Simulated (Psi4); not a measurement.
**B2PLYP/cc-pVTZ (density fitting for correlation) run of FNa (SMILES [F][Na])**

What is the vertical ionisation energy of FNa at B2PLYP/cc-pVTZ (density fitting for correlation)? 

The calculation is run with Psi4 1.11.

**What is known from experiment.**

All values here are compiled ones from reference works and refer to the gas-phase monomer, not to the rock-salt crystal, where the Na–F distance is much longer, nor to the dimer Na₂F₂, which is also present in the vapour. They serve as general benchmarks rather than fine tests.

Structural measurements give the equilibrium Na–F distance, listed as 192.6 pm [2] and as 1.93 Å [1]; the second agrees with the first after rounding.

Vibrational spectroscopy gives a harmonic stretching wavenumber of 536 cm⁻¹ for the gas-phase molecule [7]. Another compilation has 536.1 cm⁻¹ and calls it the fundamental [2], but this too is most probably the harmonic constant. The distinction matters for a calculation, because anharmonicity places the fundamental of NaF below its harmonic wavenumber by roughly 7 cm⁻¹, far more than the last digit quoted.

Electrical measurements give the dipole moment, which is large, as expected for a strongly ionic molecule. The compiled magnitudes are 8.12 D [1] and 8.16 D [6], with a further entry of 27.22 × 10⁻³⁰ C m [2], which is equivalent to the higher of the two. The difference of 0.04 D, or about half a per cent, is probably not scatter: the lower value appears to refer to the equilibrium distance and the higher to the vibrational ground state.

Thermochemical data give the enthalpy of formation of the gas from the elements as −69.2 kcal/mol at 298.15 K [8]; this is an old compiled value. For the energy needed to break the bond, the tabulated figures are 113.9 kcal/mol [4], 114.5 kcal/mol [5] and 115 kcal/mol [3]. These three span 1.1 kcal/mol, or about one per cent of the bond energy.

Sources

[1] a printed reference work, on thermodynamic properties and molecular dipole moments tables
[2] a printed reference work, on ionic bonding in gas-phase alkali halide molecules
[3] a printed reference work, on lone pairs, electronegativity and diatomic bond energies
[4] a printed reference work, on bonding in heteronuclear diatomic molecules
[5] a printed reference work, on polar covalence and bond energies of gaseous halides
[6] a printed reference work, on bond lengths and dipole moments of small molecules
[7] a printed reference work, on vibrational frequencies versus valence and coordination number
[8] a printed reference work, on thermodynamic tables of gaseous halides and elements

This is context; the session makes no direct comparison.

**1. The molecule**

FNa has 2 atoms, charge 0, and is taken as a singlet. As SMILES, `[F][Na]`. Geometry: relaxed at PBE0-D4/def2-TZVP.

Bond lengths: F1–Na2 1.922 Å.

**2. A single-point energy at B2PLYP/cc-pVTZ (density fitting for correlation)**

job.py

```python
import psi4

psi4.set_memory(1600000000)
psi4.set_num_threads(1)
psi4.core.set_output_file('output.dat', False)

mol = psi4.geometry("""
0 1
F
Na 1 1.922167
units angstrom
symmetry c1
""")

options = {'puream': True, 'e_convergence': 1e-09, 'd_convergence': 1e-08, 'scf_type': 'pk', 'dft_radial_points': 99, 'dft_spherical_points': 590, 'num_frozen_docc': 2}
psi4.set_options(options)

e, wfn = psi4.energy("b2plyp/cc-pVTZ", molecule=mol, return_wfn=True)
print(f'total energy {e:.8f} hartree = {e * 27.211386:.5f} eV')
```

Launch:

```bash
$ python job.py
```

output.dat (excerpt; [...] marks lines left out):

```text
[...]
  Running in c1 symmetry.
[...]
  Nuclear repulsion =   27.254938752111553
[...]
  Multiplicity = 1
[...]
  Nalpha       = 10
  Nbeta        = 10
[...]
    Number of basis functions: 64
[...]
   @RKS iter   1:  -261.82486147186791   -4.54501e-01   9.72644e-03 DIIS/ADIIS
[...]
   @RKS iter   9:  -261.96074645514830   -2.60911e-11   9.72372e-09 DIIS
[...]
    Orbital Energies [Eh]
    ---------------------
    Doubly Occupied:
       1A    -39.320647     2A    -25.138439     3A     -2.461753
       4A     -1.307974     5A     -1.307974     6A     -1.307492
       7A     -1.100918     8A     -0.321625     9A     -0.312305
      10A     -0.312305
[...]
  @RKS Final Energy:  -261.96074645514830
   => Energetics <=
    Nuclear Repulsion Energy =             27.2549387521115527
    One-Electron Energy =                -424.0652402427438687
    Two-Electron Energy =                 146.8119561949201568
    DFT Exchange-Correlation Energy =     -11.9624011594361495
    Empirical Dispersion Energy =           0.0000000000000000
    VV10 Nonlocal Energy =                  0.0000000000000000
    Total Energy =                       -261.9607464551482963
[...]
 Multipole Moments:
 ------------------------------------------------------------------------------------
     Multipole            Electronic (a.u.)      Nuclear  (a.u.)        Total (a.u.)
 ------------------------------------------------------------------------------------
 L = 1.  Multiply by 2.5417464519 to convert [e a0] to [Debye]
 Dipole X            :         -0.0000000            0.0000000           -0.0000000
 Dipole Y            :         -0.0000000            0.0000000           -0.0000000
 Dipole Z            :          3.0171544            0.1794646            3.1966190
 Magnitude           :                                                    3.1966190
[...]
```

On the terminal:

```text
total energy -262.05395460 hartree = -7130.85131 eV
```

Run time: 13 s. Hardware: 1 thread of Intel Xeon Platinum 8375C at 2.90GHz (Ice Lake), shared host; peak memory 0.93 GiB.

**3. The doublet cation, same level**

job.dat

```
memory 1.6 GB

molecule system {
  1 2
  F
  Na 1 R2

  R2 = 1.922167
  symmetry c1
}

set {
  basis cc-pVTZ
  reference uks
  puream true
  e_convergence 1e-09
  d_convergence 1e-08
  scf_type pk
  dft_radial_points 99
  dft_spherical_points 590
  num_frozen_docc 2
  maxiter 200
}

e_tot = energy("b2plyp")
```

Launch:

```bash
$ psi4 -i job.dat -o job.out -n 1
```

job.out (excerpt; [...] marks lines left out):

```text
[...]
  Running in c1 symmetry.
[...]
  Nuclear repulsion =   27.254938752111553
[...]
  Multiplicity = 2
[...]
  Nalpha       = 10
  Nbeta        = 9
[...]
    Number of basis functions: 64
[...]
   @UKS iter   1:  -261.60953039806236   -2.39170e-01   2.09942e-03 ADIIS/DIIS
[...]
   @UKS iter   9:  -261.61451161838801   -3.97904e-13   1.67788e-09 DIIS
[...]
   @S^2 Observed:                7.522192773E-01
[...]
    Orbital Energies [Eh]
    ---------------------
    Alpha Occupied:
       1A    -39.594681     2A    -25.729670     3A     -2.732763
       4A     -1.692225     5A     -1.578067     6A     -1.577523
       7A     -1.573401     8A     -0.944237     9A     -0.854382
      10A     -0.846061
    Alpha Virtual:
      11A     -0.211463    12A     -0.130553    13A     -0.128354
      14A     -0.117336    15A     -0.058756    16A     -0.050817
      17A     -0.049935    18A     -0.042626    19A     -0.017332
      20A     -0.017049    21A     -0.014136    22A     -0.010079
      23A      0.009443    24A      0.091339    25A      0.092887
[...]
  @UKS Final Energy:  -261.61451161838801
   => Energetics <=
    Nuclear Repulsion Energy =             27.2549387521115527
    One-Electron Energy =                -416.2205855951274884
    Two-Electron Energy =                 139.1431028494538680
    DFT Exchange-Correlation Energy =     -11.7919676248259417
    Empirical Dispersion Energy =           0.0000000000000000
    VV10 Nonlocal Energy =                  0.0000000000000000
    Total Energy =                       -261.6145116183880077
[...]
 Multipole Moments:
 ------------------------------------------------------------------------------------
     Multipole            Electronic (a.u.)      Nuclear  (a.u.)        Total (a.u.)
 ------------------------------------------------------------------------------------
 L = 1.  Multiply by 2.5417464519 to convert [e a0] to [Debye]
 Dipole X            :         -0.0000000            0.0000000           -0.0000000
 Dipole Y            :         -0.0000000            0.0000000           -0.0000000
 Dipole Z            :          1.3265920            0.1794646            1.5060566
 Magnitude           :                                                    1.5060566
[...]
```

Run time: 16 s. Hardware: 1 thread of Intel Xeon Platinum 8375C at 2.90GHz (Ice Lake), shared host; peak memory 0.92 GiB.

**4. Results**

Level: B2PLYP/cc-pVTZ (density fitting for correlation), 2 core orbitals frozen.

| quantity | value |
| --- | --- |
| singlet FNa: total energy | -262.05395 Eh |
| singlet FNa: HOMO energy (SCF part's orbitals) | -8.50 eV |
| singlet FNa: LUMO energy (SCF part's orbitals) | -1.07 eV |
| singlet FNa: HOMO–LUMO gap (SCF part's orbitals) | 7.42 eV |
| doublet cation: total energy | -261.67997 Eh |
| doublet cation: HOMO energy (SCF part's orbitals) (highest over α and β) | -21.98 eV |
| doublet cation: LUMO energy (SCF part's orbitals) (lowest over α and β) | -10.82 eV |
| doublet cation: ⟨S²⟩ | 0.752 |
| vertical ionisation energy (to the doublet cation) | 10.177 eV |

What this shows: The vertical ionisation energy comes to 10.18 eV (982 kJ/mol). −ε(HOMO) before ionisation, 8.50 eV, is 1.68 eV below this ionisation energy.
